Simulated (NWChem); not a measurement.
**OF2 (oxygen difluoride) at 6 levels**

Wanted: a comparison of 6 runs (B3LYP/cc-pVTZ, CAM-B3LYP/cc-pVTZ, M06-2X/cc-pVTZ, M06-L/cc-pVTZ, PBE0/cc-pVTZ, r2SCAN/cc-pVTZ) of OF2 (oxygen difluoride). 

Program for the calculation: NWChem 7.3.0.

2 further runs of the same task are left out: 2 set aside as unsound or not needed.

**What is known from experiment.**

Oxygen difluoride, F₂O: measured properties of the free molecule

Oxygen difluoride is a bent molecule of C₂ᵥ symmetry, in which two equal single bonds join the fluorine atoms to a central oxygen that keeps two lone pairs. All values here are for the gas and come from reference works.

Microwave spectroscopy gives an equilibrium O–F distance of 1.4053 Å and an equilibrium F–O–F angle of 103.07° [6]. Another compilation lists 1.42 Å [5], an older value that is too long by about 0.015 Å. The angle hardly changes between compilations: 103.1° for the effective r₀ structure [4] and 103.2° [5].

Because the two fluorine atoms lie close to the axis of least inertia, the molecule is a near-prolate asymmetric top. Its rotational constants in the ground vibrational level are A₀ = 1.961 cm⁻¹, B₀ = 0.363 cm⁻¹ and C₀ = 0.306 cm⁻¹ [4].

Although the bonds are polar, the total dipole moment is small, listed as 0.297 D [7] and 0.30 D [8]. A further entry of 0.2 D [5] is old and coarse, and is too low.

The bonds are weak, and the molecule lies slightly above its elements in enthalpy. The formation enthalpy of the ideal gas at 0 K is 6.40 ± 0.38 kcal/mol [3]. The standard enthalpy of formation is given as 24.7 kJ/mol [1], or about 5.9 kcal/mol; an older compiled value at 298.15 K is 5.5 kcal/mol [2], which is somewhat low. The step from 6.40 to 5.9 kcal/mol is about what the heat contents of the molecule and its elements require between 0 K and room temperature. Zero-point energy matters here: it raises the 0 K formation enthalpy by roughly 0.7 kcal/mol over the static reaction energy, which is more than the quoted uncertainty.

Sources

[1] a printed reference work, on thermochemical data of elements and inorganic compounds
[2] a printed reference work, on heats and free energies of formation, inorganic compounds
[3] a printed reference work, on enthalpies of formation of small gas molecules
[4] a printed reference work, on rotational constants and geometry of small molecules
[5] a printed reference work, on dipole moments and bond data of small molecules
[6] a printed reference work, on gas-phase molecular structures of inorganic molecules
[7] a printed reference work, on dielectric and surface properties of inorganic substances
[8] a printed reference work, on bond lengths and dipole moments of small molecules

This is context; the session makes no direct comparison.

### Step 1. The molecule

The species is OF2 (3 atoms), meant as a singlet with charge 0. SMILES: `FOF`. The shape is that of a PBE0-D4/def2-TZVP optimisation.

Bond lengths: F1–O2 1.381 Å, O2–F3 1.381 Å. Angles: F1–O2–F3 103.9°.

### Step 2. Energy and gradient at B3LYP/cc-pVTZ (run 1)

Contents of struct.nw:

```
START struct
TITLE "oxygen difluoride"
memory total 2200 mb
GEOMETRY units angstrom noautosym nocenter noautoz
  F      0.953290    -0.339960     0.488270
  O      0.000520     0.563910     0.062040
  F     -0.953810    -0.223960    -0.550310
END
BASIS spherical bse
  * library cc-pVTZ
END
DFT
  xc b3lyp
  mult 1
  grid fine
  convergence energy 1e-08
  maxiter 100
  mulliken
  print low
END
TASK dft gradient
```

The run is started by

```console
$ nwchem struct.nw > struct.out
```

What it wrote:

```text
[...]
 d= 0,ls=0.0,diis     1   -274.6401224713 -3.50D+02  1.06D-02  1.79D+00     2.0
[...]
 d= 0,ls=0.0,diis     8   -274.7677386692  2.44D-09  9.45D-07  6.86D-08    12.2
         Total DFT energy =     -274.767738669158
      One electron energy =     -530.466642451463
           Coulomb energy =      210.113432763024
    Exchange-Corr. energy =      -29.313860734890
 Nuclear repulsion energy =       74.899331754170
[...]
      Total Density - Mulliken Population Analysis
     ---------------------------------------------
    Atom       Charge   Shell Charges
 -----------   ------   -------------------------------------------------------
    1 F    9     9.07   1.94  0.29  1.07  0.65  1.56  2.29  1.25  0.00  0.02  0.00
    2 O    8     7.86   1.94  0.28  1.08  0.61  1.19  1.89  0.78  0.00  0.07  0.01
    3 F    9     9.07   1.94  0.29  1.07  0.65  1.56  2.29  1.25  0.00  0.02  0.00
[...]
                         DFT ENERGY GRADIENTS
    atom               coordinates                        gradient
                 x          y          z           x          y          z
   1 F       1.801457  -0.642431   0.922697   -0.012407   0.010394  -0.005701
   2 O       0.000983   1.065635   0.117239   -0.000014  -0.019275  -0.002118
   3 F      -1.802440  -0.423223  -1.039935    0.012421   0.008881   0.007820
 Task  times  cpu:       18.2s     wall:       18.2s
 Total times  cpu:       18.3s     wall:       18.3s
```

Wall time 19 s (1 thread of AMD EPYC 7R43 (Zen 3), shared host); peak memory 0.11 GiB.

### Step 3. Energy and gradient at CAM-B3LYP/cc-pVTZ (run 2)

Contents of run.py:

```python
from ase import Atoms
from ase.calculators.nwchem import NWChem

molecule = Atoms('FOF', positions=[
    [0.953290, -0.339960, 0.488270],
    [0.000520, 0.563910, 0.062040],
    [-0.953810, -0.223960, -0.550310],
])

calc = NWChem(
    label='job',
    theory='dft',
    memory='2200 mb',
    basis='cc-pVTZ',
    basispar='spherical bse',
    dft={'xc': 'xcamb88 1.00 lyp 0.81 vwn_5 0.19 hfexch 1.00', 'cam': '0.33 cam_alpha 0.19 cam_beta 0.46', 'mult': '1', 'grid': 'fine', 'convergence': 'energy 1e-08', 'direct': None, 'iterations': '100', 'mulliken': None},
)
molecule.calc = calc

forces = molecule.get_forces()
e = molecule.get_potential_energy()
print(f"E = {e:.6f} eV")
print("forces (eV/A):")
for s, f in zip(molecule.symbols, forces):
    print(f"{s:2s} {f[0]:10.5f} {f[1]:10.5f} {f[2]:10.5f}")
print("dipole (e A):", molecule.get_dipole_moment().round(4))
```

The run is started by

```console
$ export ASE_NWCHEM_COMMAND="nwchem PREFIX.nwi > PREFIX.nwo"
$ python run.py
```

What it wrote:

```text
E = -7474.959330 eV
forces (eV/A):
F     0.16121   -0.17756    0.06942
O     0.00005    0.33527    0.03677
F    -0.16131   -0.15771   -0.10619
dipole (e A): [0.0001 0.0555 0.0061]
```

The calculator wrote job.nwi:

```
title "job"

permanent_dir job

scratch_dir job

start job

geometry units angstrom nocenter noautosym noautoz
  F  9.5328999999999997e-01 -3.3995999999999998e-01 4.8826999999999998e-01
  O  5.1999999999999995e-04 5.6391000000000002e-01 6.2039999999999998e-02
  F  -9.5381000000000005e-01 -2.2395999999999999e-01 -5.5030999999999997e-01
end

memory 2200 mb

basis spherical bse noprint
   * library cc-pVTZ
end

dft
  xc xcamb88 1.00 lyp 0.81 vwn_5 0.19 hfexch 1.00
  cam 0.33 cam_alpha 0.19 cam_beta 0.46
  mult 1
  grid fine
  convergence energy 1e-08
  direct
  iterations 100
  mulliken
end

task dft gradient
```

job.nwo:

```text
Northwest Computational Chemistry Package (NWChem) 7.3.0
             --------------------------------------------------------

           Job information
           ---------------

    nwchem branch   = 7.3.0
    use scalapack   = T
    input           = job.nwi
    prefix          = job.
    data base       = job/job.db
    status          = startup
    nproc           =        1

           Memory information
           ------------------

[... 5 lines left out ...]
    hardfail = no
[... 64 lines left out ...]
  convergence criterion.
[... 47 lines left out ...]
          Spatial weights used:  Erf1
[... 32 lines left out ...]
 1-e energy   =    -531.304749
[... 41 lines left out ...]
           Coulomb energy =      210.028982714530
[... 699 lines left out ...]
          Convergence on density requested:  1.00D-05
[... 32 lines left out ...]
          total energy or number of iterations.
[... 40 lines left out ...]
                 ----------------------------------------
                 |  Time  |  1-e(secs)   |  2-e(secs)   |
                 ----------------------------------------
                 |  CPU   |       0.01   |      30.59   |
                 ----------------------------------------
                 |  WALL  |       0.01   |      30.59   |
                 ----------------------------------------

 Task  times  cpu:       81.1s     wall:       81.1s
 Total times  cpu:       81.2s     wall:       81.2s
```

It took 83 s on 1 thread of AMD EPYC 7R43 (Zen 3), shared host; peak memory 0.1 GiB.

Run 3 isn't shown in full; the table further down has it.

### Step 4. Energy and gradient at M06-L/cc-pVTZ (run 4)

Contents of m1.nw:

```
start m1
title "F2O gradient"
memory stack 880 mb heap 220 mb global 1100 mb
charge 0
geometry noautosym nocenter noautoz
   F      0.953290    -0.339960     0.488270
   O      0.000520     0.563910     0.062040
   F     -0.953810    -0.223960    -0.550310
end
basis spherical bse
   * library cc-pVTZ
end
dft
   xc m06-l
   grid fine
   convergence energy 1e-08
   maxiter 100
   mulliken
end
task dft gradient
```

The run is started by

```console
$ nwchem m1.nw > m1.out
```

What it wrote:

```text
[...]
          Wavefunction type:  closed shell.
          No. of atoms     :     3
          No. of electrons :    26
[...]
          Charge           :     0
          Spin multiplicity:     1
[...]
          AO basis - number of functions:    90
[...]
              XC Information
              --------------
                        M06-L Method XC Functional
                         M06-L Exchange Functional  1.000
                       M06-L Correlation Potential  1.000
[...]
 d= 0,ls=0.0,diis     1   -274.5935998050 -3.49D+02  1.19D-02  1.44D+00     1.7
[...]
 d= 0,ls=0.0,diis     8   -274.7147633357  1.89D-09  1.53D-06  8.96D-08    10.7
         Total DFT energy =     -274.714763335711
      One electron energy =     -530.483374052398
           Coulomb energy =      210.149550507671
    Exchange-Corr. energy =      -29.280271545154
 Nuclear repulsion energy =       74.899331754170
[...]
      Total Density - Mulliken Population Analysis
     ---------------------------------------------
    Atom       Charge   Shell Charges
 -----------   ------   -------------------------------------------------------
    1 F    9     9.07   1.95  0.29  1.10  0.63  1.52  2.34  1.22  0.00  0.02  0.00
    2 O    8     7.86   1.95  0.28  1.11  0.60  1.16  1.94  0.75  0.00  0.06  0.00
    3 F    9     9.07   1.95  0.29  1.10  0.63  1.52  2.34  1.22  0.00  0.02  0.00
[...]
  wavefunction    = closed shell
                         DFT ENERGY GRADIENTS
    atom               coordinates                        gradient
                 x          y          z           x          y          z
   1 F       1.801457  -0.642431   0.922697   -0.012731   0.010719  -0.005844
   2 O       0.000983   1.065635   0.117239   -0.000026  -0.019894  -0.002193
   3 F      -1.802440  -0.423223  -1.039935    0.012757   0.009175   0.008037
[...]
```

It took 17 s on 1 thread of AMD EPYC 7R43 (Zen 3), shared host; peak memory 0.12 GiB.

Run 5 isn't shown in full; the table further down has it.

### Step 5. Energy and forces at r2SCAN/cc-pVTZ (run 6)

Contents of f2o.nw:

```
start f2o
memory 2200 mb
geometry noautosym nocenter noautoz
F     0.953290   -0.339960    0.488270
O     0.000520    0.563910    0.062040
F    -0.953810   -0.223960   -0.550310
end
basis spherical bse
* library cc-pVTZ
end
dft
xc r2scan
grid fine
convergence energy 1e-08
iterations 100
mulliken
end
task dft gradient
```

The run is started by

```console
$ nwchem f2o.nw > f2o.out
```

What it wrote:

```text
[...]
          Wavefunction type:  closed shell.
          No. of atoms     :     3
          No. of electrons :    26
[...]
          Charge           :     0
          Spin multiplicity:     1
[...]
          AO basis - number of functions:    90
[...]
              XC Information
              --------------
                      r^2SCAN Method XC Functional
               r^2SCAN metaGGA Exchange Functional  1.000
                     r^2SCAN Correlation Potential  1.000
[...]
 d= 0,ls=0.0,diis     1   -274.5321118601 -3.49D+02  1.20D-02  1.58D+00     2.1
[...]
 d= 0,ls=0.0,diis     8   -274.6568013883  4.03D-09  1.16D-06  6.89D-08    12.6
         Total DFT energy =     -274.656801388329
      One electron energy =     -530.494040087011
           Coulomb energy =      210.146010437245
    Exchange-Corr. energy =      -29.208103492733
 Nuclear repulsion energy =       74.899331754170
[...]
      Total Density - Mulliken Population Analysis
     ---------------------------------------------
    Atom       Charge   Shell Charges
 -----------   ------   -------------------------------------------------------
    1 F    9     9.07   1.94  0.29  1.07  0.65  1.54  2.32  1.22  0.00  0.02  0.00
    2 O    8     7.87   1.94  0.28  1.09  0.61  1.17  1.93  0.76  0.00  0.07  0.00
    3 F    9     9.07   1.94  0.29  1.07  0.65  1.54  2.32  1.22  0.00  0.02  0.00
[...]
  wavefunction    = closed shell
                         DFT ENERGY GRADIENTS
    atom               coordinates                        gradient
                 x          y          z           x          y          z
   1 F       1.801457  -0.642431   0.922697   -0.013586   0.011606  -0.006219
   2 O       0.000983   1.065635   0.117239   -0.000021  -0.021557  -0.002372
   3 F      -1.802440  -0.423223  -1.039935    0.013607   0.009951   0.008591
[...]
```

It took 20 s on 1 thread of AMD EPYC 7R43 (Zen 3), shared host; peak memory 0.12 GiB.

### Step 6. The series

```tsv
run	level	energy (Eh)	largest force (eV/Å)	wall time
1	B3LYP/cc-pVTZ	-274.767739	0.997	19 s
2	CAM-B3LYP/cc-pVTZ	-274.699691	0.337	83 s
3	M06-2X/cc-pVTZ	-274.667075	0.300	22 s
4	M06-L/cc-pVTZ	-274.714763	1.029	17 s
5	PBE0/cc-pVTZ	-274.500215	0.058	16 s
6	r2SCAN/cc-pVTZ	-274.656801	1.115	20 s
```

### Step 7. Outcome

| quantity | value |
| --- | --- |
| run 6: total energy | -274.65680 Eh |
| run 6: dipole moment | 0.25 D |
| run 6: HOMO energy | -7.79 eV |
| run 6: LUMO energy | -3.15 eV |
| run 6: HOMO–LUMO gap | 4.64 eV |
| run 6: largest force on an atom | 1.115 eV/Å |

Over runs 2, 3, 4, 5, 6 the dipole moment (its size) runs from 0.25 D (r2SCAN/cc-pVTZ) to 0.29 D (M06-2X/cc-pVTZ). Over runs 2, 3, 4, 5, 6 the HOMO–LUMO gap runs from 4.64 eV (r2SCAN/cc-pVTZ) to 11.66 eV (M06-2X/cc-pVTZ). Totals of different functionals can't be ranked against each other. All runs together took 2.9 min, the longest 83 s.
